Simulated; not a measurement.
# ZnS (P6_3mc): calculation of the dielectric tensor and Born charges

How polarisable is ZnS (P6_3mc), and how large are its Born charges? The task is a calculation of the dielectric tensor and Born charges, for ZnS (P6_3mc).

All numbers are computed with an electronic-structure code, driven from Python. Level of theory: DFT PBE, plane waves, PAW.

**What was measured.**

From a printed reference work, monograph, for a bulk crystal of ZnS at 4 K: band gap 3.911 eV (direct).

The runs below are set against these values where they give the same quantity.

### 1 Starting point

Symmetry: P6_3mc, No. 186, hexagonal system. The conventional cell has a = 3.811 Å, b = 3.811 Å, c = 6.234 Å, α = 90.00°, β = 90.00°, γ = 120.00°. Zn (site symmetry 3m) is surrounded by 4 S at 2.31 to 2.40 Å. S (site symmetry 3m) is surrounded by 4 Zn at 2.31 to 2.40 Å.

Input file zns.xyz:

```xyz
4
Lattice="3.811 0.0 0.0 -1.9055 3.30042281 0.0 0.0 0.0 6.234" Properties=species:S:1:pos:R:3 pbc="T T T"
Zn   -0.00000000    2.20028188    0.00000000
Zn    1.90550000    1.10014094    3.11700000
S    -0.00000000    2.20028188    2.40009000
S     1.90550000    1.10014094    5.51709000
```

### 2 The script

eps_zns.py reads:

```python
'''Response of ZnS to an electric field.'''

import dft as az
import numpy as np

SETTINGS = {
    'mesh': (6, 6, 4),
    'smearing': 'fixed',
}


def main() -> None:
    cell = az.Crystal.from_extxyz('zns.xyz')

    # an insulator: whole occupations
    calculation = (
        cell.calculation()
        .basis(21 * az.Ha)
        .functional(az.Functional.PBE)
        .pseudopotentials('paw')
        .kpoints(*SETTINGS['mesh'])
        .occupations(SETTINGS['smearing'])
        .dielectric()
    )
    res = calculation.run()
    response = res.dielectric
    eps = np.asarray(response.eps_inf)

    print(f'mean eps_inf {np.trace(eps) / 3:.3f}, fraction of exact exchange 1/eps = {3 / np.trace(eps):.3f}')
    print(np.array2string(eps, precision=3, suppress_small=True))
    for site, z in zip(res.lattice.sites, response.zstar_e):
        print(f'{site.symbol:2s} Z* trace/3 = {np.trace(z) / 3:+.3f} e')
    print(f'charge neutrality missed by {response.zstar_sum_residual_pre_e:.4f} e before the sum rule')


if __name__ == '__main__':
    main()
```

### 3 The input behind the calls

The engine receives this input:

```yaml
crystal:
  lattice:
    - [3.811, 0.0, 0.0]
    - [-1.9055, 3.30042281, 0.0]
    - [0.0, 0.0, 6.234]
  atoms:
    - { symbol: Zn, position: [0.3333333343433049, 0.6666666686866098, 0.0] }
    - { symbol: Zn, position: [0.6666666671716525, 0.3333333343433049, 0.5] }
    - { symbol: S, position: [0.3333333343433049, 0.6666666686866098, 0.385] }
    - { symbol: S, position: [0.6666666671716525, 0.3333333343433049, 0.8849999999999999] }
basis:
  ecutwfc: 571.4391111657479
kpoints:
  mp_grid:
    grid: [6, 6, 4]
hamiltonian:
  xc: pbe
  pseudopotentials:
    kind: paw
scf:
  occupations:
    method: fixed
dielectric: {}
```

### 4 Launch

The run is started by

```bash
python eps_zns.py
```

The program printed:

```text
mean eps_inf 5.861, fraction of exact exchange 1/eps = 0.171
[[ 5.841  0.    -0.   ]
 [ 0.     5.841  0.   ]
 [-0.     0.     5.902]]
Zn Z* trace/3 = +1.969 e
Zn Z* trace/3 = +1.969 e
S  Z* trace/3 = -1.969 e
S  Z* trace/3 = -1.969 e
charge neutrality missed by 0.0021 e before the sum rule
```

It took 3 min on 1 thread of Arm Neoverse V1, shared host; peak memory 1 GiB.

### 5 Size and end state of the run

The report of the run holds:

```
                                                                  item        value
                                                     SCF cycles in all           13
                                                       k-points solved           47
                                                           plane waves         2443
                                                                 bands           22
                                                     valence electrons           36
                                                      free energy (eV)  -8445.42382
                                                      Fermi level (eV)        5.865
lowest empty less highest filled level on the mesh, by band count (eV)        2.249
```

### 6 Dielectric response

Electronic dielectric tensor:

```
5.841 0.000 0.000
0.000 5.841 0.000
0.000 0.000 5.902
```

```
atom    Z*xx    Z*yy    Z*zz
 Zn1   1.932   1.932   2.041
 Zn2   1.932   1.932   2.041
  S3  -1.932  -1.932  -2.041
  S4  -1.932  -1.932  -2.041
```

### 7 What came out

| quantity | value |
| --- | --- |
| free energy | -8445.4238 eV (-2111.3560 eV/atom) |
| gap on the mesh | 2.25 eV |
| electronic dielectric constant | 5.84 to 5.90 |
| largest mean Born charge | +1.97 e on Zn |

The mean electronic dielectric constant of 5.86 means a refractive index near 2.42 below the gap, with birefringence. The ions' share of the static constant isn't in it. On the mesh the gap is 2.25 eV; the true edges may lie between its points. Measured gap of ZnS: 3.911 eV (direct; 4 K; a printed reference work, monograph). This calculation gives 2.25 eV (-42.5 %). Semilocal functionals underestimate gaps, which is the main cause of such a shortfall; excitons and temperature, left out, lower measured gaps and so can't explain it. Notes:
- Under fixed occupations the level called the Fermi level is the highest filled one on the SCF mesh; off the mesh a filled band can lie a little above it.
- Averages over directions belong to no single polarisation, least of all in layered crystals.
- Pressure is positive in compression.
- This is the electronic (clamped-ion) response; a semilocal gap that is too small tends to raise it. The typed mesh is that of the SCF; the response is solved on denser meshes that the run picks.
